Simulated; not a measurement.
# Sn2Ir: lattice vibrations and screening

Program: an electronic-structure code. Level of theory: DFT PBE, scalar-relativistic, plane waves, PAW. These are calculated values, not measurements.

**1. The system as given**

The structure is cubic, space group Fm-3m (No. 225). The conventional cell has a = 6.436 Å, b = 6.436 Å, c = 6.436 Å, α = 90.00°, β = 90.00°, γ = 90.00°. Sn (site symmetry -43m) is surrounded by 4 Ir at 2.79 Å. Ir (site symmetry m-3m) has 8 Sn at 2.79 Å as nearest neighbours.

Coordinates:

```
Sn Ir
1.0
     0.00000    3.21803    3.21803
     3.21803    0.00000    3.21803
     3.21803    3.21803    0.00000
Sn Ir
2 1
Direct
  0.25000 0.25000 0.25000
  0.75000 0.75000 0.75000
  0.00000 0.00000 0.00000
```

This cell was relaxed beforehand with the same method: volume 22.22 Å³/atom, gap on the mesh none (metal).

**2. A stricter relaxation, with the smearing for a metal**

Response runs need a geometry at rest under their own mesh and occupations; hence this stricter relaxation.

The input, input.yaml:

```yaml
crystal:
  lattice:
    - [0.0, 3.2180304833, 3.2180304833]
    - [3.2180304833, 0.0, 3.2180304833]
    - [3.2180304833, 3.2180304833, 0.0]
  atoms:
    - { symbol: Sn, position: [0.25, 0.25, 0.25] }
    - { symbol: Sn, position: [0.75, 0.75, 0.75] }
    - { symbol: Ir, position: [0.0, 0.0, 0.0] }
basis:
  ecutwfc: 420
kpoints:
  mp_grid: { grid: [12, 12, 12] }
hamiltonian:
  xc: pbe
scf:
  occupations: { method: fermi_dirac, width: 0.15 }
output:
  forces: true
  stress: true
  eigenvalues: true
relax:
  adjacent_minimum: "off"
  f_tol: 0.001
  max_steps: 60
  cell: { stress_tol: 0.01 }
```

Command:

```console
$ dft run input.yaml --threads 1 --pin off --max-ram 2560MiB --backend cpu --events-out ev --progress --plain --runs-dir out
```

What time and memory should one allow on 1 thread of an Arm CPU, shared host?

About 33 s, with a peak of 0.42 GiB.
